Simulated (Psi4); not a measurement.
**SiH3Br (SiBrH3) at M06-L/aug-cc-pVTZ (density fitting, sweep point 11)**

What is the vertical ionisation energy of SiH3Br (SiBrH3) at M06-L/aug-cc-pVTZ (density fitting, sweep point 11)? Input form: a Python script.

The calculation is run with Psi4 1.11.

4 further runs of the same task are left out: 2 that didn't finish, 2 set aside as unsound or not needed.

**Experimental background.**

All values here refer to gaseous SiH₃Br and are taken from reference compilations.

Microwave spectroscopy gives the Si–Br bond length. One compilation lists 2.210 Å [4]; another lists 2.209 Å [3], an old value that is labelled as an equilibrium length but is probably an effective one. An effective length includes zero-point motion and would normally exceed the minimum-energy distance by a few thousandths of an ångström, more than the difference between the two entries.

Four of the molecule's six fundamentals, all from vibrational spectroscopy, are given here. The two Si–H stretches nearly coincide, with the symmetric ν₁ (a₁) at 2200 cm⁻¹ and the degenerate ν₄ (e) at 2196 cm⁻¹ [2]. The symmetric SiH₃ deformation ν₂ (a₁) lies at 930 cm⁻¹, and the Si–Br stretch ν₃ (a₁) at 430 cm⁻¹ [2]. These are observed transitions, not harmonic frequencies. Anharmonicity matters most for the Si–H stretches, whose harmonic wavenumbers lie higher by roughly 80 cm⁻¹, far more than the separation of ν₁ and ν₄.

Gas-phase measurement of the electric dipole moment gives a total of 1.33 ± 0.03 D [1].

Photoelectron spectroscopy of the gas gives a Si 2p binding energy of 108.0 eV [5], quoted as one energy for the 2p level as a whole.

Sources

[1] a printed reference work, on gas-phase electric dipole moments of inorganic molecules
[2] a printed reference work, on vibrational frequencies of small polyatomic molecules
[3] a printed reference work, on microwave rotational spectra and molecular bond lengths
[4] a printed reference work, on gas-phase molecular structures of inorganic molecules
[5] a printed reference work, on core-level binding energies from photoelectron spectroscopy

This is context; the session makes no direct comparison.

## Step 1: Starting point

The species is SiH3Br (5 atoms), meant as a singlet with charge 0. SMILES: `[H][Si]([H])([H])Br`. The shape is that of a GFN2-xTB optimisation.

Bond lengths: Si1–Br2 2.210 Å, Si1–H3 1.454 Å, Si1–H4 1.454 Å, Si1–H5 1.453 Å. Angles: Br2–Si1–H3 105.6°, Br2–Si1–H4 105.6°, Br2–Si1–H5 105.7°, H3–Si1–H4 113.0°, H3–Si1–H5 113.0°, H4–Si1–H5 113.0°.

## Step 2: A single-point energy at M06-L/aug-cc-pVTZ (density fitting, sweep point 11)

job.py reads:

```python
import psi4

psi4.set_memory('1600 MB')
psi4.set_num_threads(1)
psi4.core.set_output_file('output.dat', False)

geom = psi4.geometry("""
0 1
Si    -0.001670     0.001880    -0.207420
Br     0.013160    -0.019750     2.002820
H      1.396060     0.010900    -0.606440
H     -0.707900     1.215780    -0.582090
H     -0.699650    -1.208820    -0.606880
units angstrom
symmetry c1
""")

psi4.set_options({
    'basis': 'aug-cc-pVTZ',
    'puream': True,
    'scf_type': 'df',
    'dft_radial_points': 99,
    'dft_spherical_points': 590,
})

E = psi4.energy("m06-l", molecule=geom)
print(f'm06-l energy: {E:.10f} Eh')
```

On the command line:

```console
$ python job.py
```

output.dat:

```text
[...]
  Running in c1 symmetry.
[...]
  Nuclear repulsion =  152.061548320894701
[...]
  Multiplicity = 1
[...]
  Nalpha       = 26
  Nbeta        = 26
[...]
    Number of basis functions: 178
[...]
   @DF-RKS iter   1: -2865.14644946490262   -1.37555e+00   7.08973e-03 DIIS/ADIIS
[...]
   @DF-RKS iter   8: -2865.44834237377290   -5.41008e-08   6.03450e-07 DIIS
[...]
    Orbital Energies [Eh]
    ---------------------
    Doubly Occupied:
       1A   -482.123020     2A    -65.863699     3A    -62.379665
       4A    -56.084424     5A    -56.082122     6A    -56.082121
       7A     -8.692090     8A     -6.461698     9A     -6.453585
      10A     -6.453582    11A     -5.273534    12A     -3.585168
      13A     -3.580567    14A     -3.580566    15A     -2.534851
      16A     -2.532741    17A     -2.532739    18A     -2.526769
      19A     -2.526768    20A     -0.733664    21A     -0.517078
      22A     -0.355985    23A     -0.355950    24A     -0.338033
      25A     -0.267111    26A     -0.267078
[...]
  @DF-RKS Final Energy: -2865.44834237377290
   => Energetics <=
    Nuclear Repulsion Energy =            152.0615483208947012
    One-Electron Energy =               -4289.1412932601360808
    Two-Electron Energy =                1384.9923526335117003
    DFT Exchange-Correlation Energy =    -113.3609500680432944
    Empirical Dispersion Energy =           0.0000000000000000
    VV10 Nonlocal Energy =                  0.0000000000000000
    Total Energy =                      -2865.4483423737729026
[...]
 Multipole Moments:
 ------------------------------------------------------------------------------------
     Multipole            Electronic (a.u.)      Nuclear  (a.u.)        Total (a.u.)
 ------------------------------------------------------------------------------------
 L = 1.  Multiply by 2.5417464519 to convert [e a0] to [Debye]
 Dipole X            :          0.0675354           -0.0718286           -0.0042933
 Dipole Y            :         -0.1021060            0.1075018            0.0053958
 Dipole Z            :         10.3354773          -10.9102759           -0.5747986
 Magnitude           :                                                    0.5748399
[...]
```

On the terminal:

```text
m06-l energy: -2865.4483423738 Eh
```

It took 33 s on 1 thread of Intel Xeon 6975P-C (Granite Rapids), shared host; peak memory 1.6 GiB.

## Step 3: The doublet cation

calc.py reads:

```python
import psi4

psi4.set_memory(1600000000)
psi4.set_num_threads(1)
psi4.core.set_output_file('run.log', False)

m = psi4.geometry("""
1 2
Si    -0.001670     0.001880    -0.207420
Br     0.013160    -0.019750     2.002820
H      1.396060     0.010900    -0.606440
H     -0.707900     1.215780    -0.582090
H     -0.699650    -1.208820    -0.606880
symmetry c1
""")

psi4.set_options({
    'basis': 'aug-cc-pVTZ',
    'reference': 'uks',
    'puream': True,
    'scf_type': 'df',
    'dft_radial_points': 99,
    'dft_spherical_points': 590,
    'maxiter': 150,
})

E, wfn = psi4.energy("m06-l", return_wfn=True)
print('E =', round(E, 9))
```

On the command line:

```console
$ python calc.py
```

run.log:

```text
[...]
  Running in c1 symmetry.
[...]
  Nuclear repulsion =  152.061548320894701
[...]
  Multiplicity = 2
[...]
  Nalpha       = 26
  Nbeta        = 25
[...]
    Number of basis functions: 178
[...]
   @DF-UKS iter   1: -2864.84588784055722   -1.07498e+00   6.35891e-03 DIIS/ADIIS
[...]
   @DF-UKS iter  20: -2865.06358042828697   -1.74289e-07   9.54824e-07 DIIS
[...]
   @S^2 Observed:                7.554479726E-01
[...]
    Orbital Energies [Eh]
    ---------------------
    Alpha Occupied:
       1A   -482.445421     2A    -66.095791     3A    -62.699430
       4A    -56.406995     5A    -56.403070     6A    -56.400693
       7A     -9.010291     8A     -6.784026     9A     -6.774230
      10A     -6.765865    11A     -5.506623    12A     -3.819328
      13A     -3.814005    14A     -3.812155    15A     -2.857189
      16A     -2.855981    17A     -2.849775    18A     -2.842357
      19A     -2.841573    20A     -1.042585    21A     -0.755109
      22A     -0.617353    23A     -0.604559    24A     -0.585084
      25A     -0.560857    26A     -0.530774
    Alpha Virtual:
[...]
  @DF-UKS Final Energy: -2865.06358042828697
   => Energetics <=
    Nuclear Repulsion Energy =            152.0615483208947012
    One-Electron Energy =               -4274.2799471724556497
    Two-Electron Energy =                1370.2137458939923818
    DFT Exchange-Correlation Energy =    -113.0589274707187570
    Empirical Dispersion Energy =           0.0000000000000000
    VV10 Nonlocal Energy =                  0.0000000000000000
    Total Energy =                      -2865.0635804282869685
[...]
 Multipole Moments:
 ------------------------------------------------------------------------------------
     Multipole            Electronic (a.u.)      Nuclear  (a.u.)        Total (a.u.)
 ------------------------------------------------------------------------------------
 L = 1.  Multiply by 2.5417464519 to convert [e a0] to [Debye]
 Dipole X            :          0.1799882           -0.0718286            0.1081596
 Dipole Y            :         -0.0915361            0.1075018            0.0159657
 Dipole Z            :          9.7798063          -10.9102759           -1.1304696
 Magnitude           :                                                    1.1357442
[...]
```

On the terminal:

```text
E = -2865.063580428
```

It took 1.8 min on 1 thread of Intel Xeon 6975P-C (Granite Rapids), shared host; peak memory 1.6 GiB.

## Step 4: Outcome

Level: M06-L/aug-cc-pVTZ (density fitting, sweep point 11).

| quantity | value |
| --- | --- |
| singlet SiH3Br: total energy | -2865.44834 Eh |
| singlet SiH3Br: dipole moment | 1.46 D |
| singlet SiH3Br: HOMO energy | -7.27 eV |
| singlet SiH3Br: LUMO energy | -0.65 eV |
| singlet SiH3Br: HOMO–LUMO gap | 6.62 eV |
| doublet cation: total energy | -2865.06358 Eh |
| doublet cation: HOMO energy (highest over α and β) | -14.15 eV |
| doublet cation: LUMO energy (lowest over α and β) | -13.74 eV |
| doublet cation: ⟨S²⟩ | 0.755 |
| vertical ionisation energy (to the doublet cation) | 10.470 eV |

Removing an electron at fixed nuclei costs 10.47 eV (1010 kJ/mol). The negative HOMO energy of the first species, 7.27 eV, lies 3.20 eV below that difference.
